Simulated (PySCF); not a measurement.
**CuF: electronic excitations and core binding energies**

What electronic excitations and core binding energies should CuF (`[F][Cu]`) show?

Programs: PySCF 2.14.0, with density-fitted response routines of our own. Each step states its level of theory. These are calculated values for one molecule in the gas phase, unless marked as measured. Atoms are numbered from 0 throughout.

## Step 1: The molecule as given

2 atoms, charge 0, multiplicity 1; geometry from: GFN2-xTB.

Bonds of the start (Å): F0–Cu1 1.71.

## Step 2: Ultraviolet spectrum: CAM-B3LYP/def2-SVPD

What the job is given:

```
{"job": {"kind": "uv", "xc": "CAM-B3LYP", "basis": "def2-SVPD", "nstates": 8, "ntriplets": 3}, "charge": 0, "multiplicity": 1}
F      0.858656    -0.003059    -0.002641
Cu    -0.855899     0.004327    -0.011508
```

Method: TDDFT CAM-B3LYP/def2-SVPD, vertical, gas phase, core orbitals frozen in the response.

**Question.** This job is followed by: delta-SCF UKS SCAN, pcX-2 on the ionised atom, pcseg-1 elsewhere, spin-free X2C. Predict these results of the whole session: lowest singlet (CAM-B3LYP/def2-SVPD); brightest single state of those computed; lowest triplet; F1s binding energies, SCAN/pcX-2.

As calculated:

| quantity | value |
| --- | --- |
| lowest singlet (CAM-B3LYP/def2-SVPD) | 2.30 eV (540 nm), f = 0.006 |
| brightest single state of those computed | state 8, 5.95 eV, f = 0.097 |
| lowest triplet | 1.46 eV |
| F1s binding energies, SCAN/pcX-2 | F0 689.59 eV |

**Reading.** The first singlet state (HOMO−1→LUMO 0.47, HOMO−2→LUMO 0.43) lies at 2.30 eV and is weak; of the 8 states computed, the strongest absorption comes from state 8 at 5.95 eV (the last computed, so partners may be missing). The lowest triplet lies 0.84 eV below the lowest singlet (triplets in Tamm-Dancoff, singlets in full TDDFT).

**Sources of the measured values.**

The values describe the isolated diatomic molecule, in its X ¹Σ⁺ ground state, and all come from reference works.

The equilibrium bond length is given as 1.745 Å [2] and 1.743 Å [3], both from spectroscopy. A third compilation has 1.749 Å [4], an old value that later measurements have replaced with one near 1.745 Å. The first two are equilibrium distances, so they can be set directly beside the minimum of a computed potential curve, to within a few thousandths of an ångström.

The harmonic stretching frequency is 621.55 cm⁻¹ in one compilation [2] and 622.65 cm⁻¹ for ⁶³Cu¹⁹F in another [3]. Both compare with a computed harmonic frequency, without an anharmonic correction; agreement closer than one or two cm⁻¹ carries no weight.

The bond energy is the least settled quantity. One source gives an experimental value of 103 kcal/mol [5], another 88 ± 10 kcal/mol [4]. The lower figure is old, and later measurements are higher, so 103 kcal/mol is the better reference, though only for a coarse check.

The first ionization energy is 10.15 ± 0.02 eV, from work of 1980 [1]. It is best compared with the difference in total energy between the cation and the neutral molecule, not with an orbital energy.

Sources

[1] a printed reference work, on gas-phase ionization energies and ion formation enthalpies
[2] a printed reference work, on spectroscopic constants of ground-state diatomic molecules
[3] a printed reference work, on spectroscopic constants of diatomic molecules
[4] a printed reference work, on bonding in diatomic transition metal molecules
[5] a printed reference work, on polar covalence and bond energies of gaseous halides

Of two timed runs behind this (inputs of 2 atoms), the shorter took 0.7 s of wall time and the longer 2.7 s, on one thread (processor not recorded). Of these: TDDFT CAM-B3LYP/def2-SVPD, 2.7 s.
